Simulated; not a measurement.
**YSe: substituted relatives**

Program: an electronic-structure code. Level of theory: DFT PBE, scalar-relativistic, plane waves, PAW. These are calculated values, not measurements.

## 1. The starting structure

It takes space group Fm-3m (No. 225, cubic). The conventional cell has a = 5.770 Å, b = 5.770 Å, c = 5.770 Å, α = 90.00°, β = 90.00°, γ = 90.00°. Y (site symmetry m-3m) has 6 Se at 2.88 Å as nearest neighbours. Se (site symmetry m-3m) is surrounded by 6 Y at 2.88 Å.

Structure file:

```
Y Se
1.0
     0.00000    2.88480    2.88480
     2.88480    0.00000    2.88480
     2.88480    2.88480    0.00000
Y Se
1 1
Cartesian
  0.0000 0.0000 0.0000
  2.8848 2.8848 2.8848
```

It is the result of an earlier relaxation at this level (volume 24.01 Å³/atom; gap on the mesh: none (metal)).

## 2. Swap Se → Te

YTe starts from the relaxed positions of YSe, with all lengths scaled by 1.040 from the atoms' radii.

## 3. Quick check of gap, pressure and forces (YTe)

input.yaml reads:

```yaml
crystal:
  lattice:
    - [0.0, 2.9996280476, 2.9996280476]
    - [2.9996280476, 0.0, 2.9996280476]
    - [2.9996280476, 2.9996280476, 0.0]
  atoms:
    - { symbol: "Y", position: [0.0, 0.0, 0.0] }
    - { symbol: Te, position: [0.5, 0.5, 0.5] }
basis:
  ecutwfc: 420
kpoints:
  mp_grid: { grid: [6, 6, 6] }
hamiltonian:
  xc: pbe
scf:
  occupations: { method: gaussian, width: 0.1 }
output:
  forces: true
  stress: true
  eigenvalues: true
```

Q: Estimate wall time and peak memory on 1 thread of an Arm CPU, shared host.

About 1.2 s, with a peak of 0.3 GiB.
